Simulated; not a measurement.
# Zr (hcp): from the first guess to the electronic structure

Aim: bring Zr (hcp) to zero pressure, then compute its bands, density of states and charges.

Method: DFT PBEsol, scalar-relativistic, plane waves, PAW.

## 1. Starting point

The structure is hexagonal, space group P6_3/mmc (No. 194). Conventional cell: a = 3.230 Å, b = 3.230 Å, c = 5.145 Å, α = 90.00°, β = 90.00°, γ = 120.00°. Zr (site symmetry -6m2) has 12 Zr at 3.18 to 3.23 Å as nearest neighbours.

Coordinates:

```
Zr
1.0
     3.23000    0.00000    0.00000
    -1.61500    2.79726    0.00000
     0.00000    0.00000    5.14539
Zr
2
Cartesian
  0.0000 1.8648 3.8590
  1.6150 0.9324 1.2863
```

## 2. Full relaxation

Input file input.yaml:

```yaml
crystal:
  lattice:
    - [3.23, 0.0, 0.0]
    - [-1.615, 2.7972620542, 0.0]
    - [0.0, 0.0, 5.14539]
  atoms:
    - { symbol: Zr, position: [0.3333333333, 0.6666666667, 0.75] }
    - { symbol: Zr, position: [0.6666666667, 0.3333333333, 0.25] }
basis:
  ecutwfc: 420
  ecutrho_ratio: 4
kpoints:
  mp_grid: { grid: [16, 16, 8] }
hamiltonian:
  xc: pbesol
scf:
  occupations: { method: gaussian, width: 0.05 }
output:
  forces: true
  stress: true
  eigenvalues: true
relax:
  f_tol: 0.01
  max_steps: 60
  cell: { stress_tol: 0.15 }
```

Further steps of the session: The electronic structure.

What does the calculation give? Wanted: space group; conventional cell; volume; pressure; gap; states at the Fermi level.

The runs gave:

```
                 quantity                                                                       value
              space group                                                          P6_3/mmc (No. 194)
        conventional cell  a = 3.187 Å, b = 3.187 Å, c = 5.107 Å, α = 90.00°, β = 90.00°, γ = 120.00°
                   volume                                                              22.469 Å³/atom
                 pressure                                                                    0.01 GPa
                      gap                                                                none (metal)
states at the Fermi level                                                     about 2 per eV per cell
```

In words: From the first run shown, the volume went from 23.24 to 22.47 Å³/atom (-3.3 %) in one relaxation, where the pressure is zero within 0.01 GPa. It comes out metallic; the largest share of the states at the Fermi level is Zr 4d (94 % of the projected weight). Against the measured lattice constant a of Zr, 3.232 Å (298.15 K; a printed reference work, data compilation), the calculated 3.187 Å is off by -1.4 %. The calculation is for 0 K without zero-point motion. A measured lattice constant c of Zr is 5.147 Å (298.15 K; a printed reference work, data compilation); the calculated 5.107 Å misses it by -0.8 %.

**Sources of the measured values.**

From a printed reference work, data compilation, for a bulk crystal of Zr at 298.15 K: lattice constant a 3.232 Å; lattice constant c 5.147 Å.

Wall time of the runs with 2 atoms in the input: PBEsol single point, 7.1 s; PBEsol cell relaxation, 9.5 s. They ran on 4 threads (processor not recorded). This isn't a like-for-like benchmark. The program was a development build.
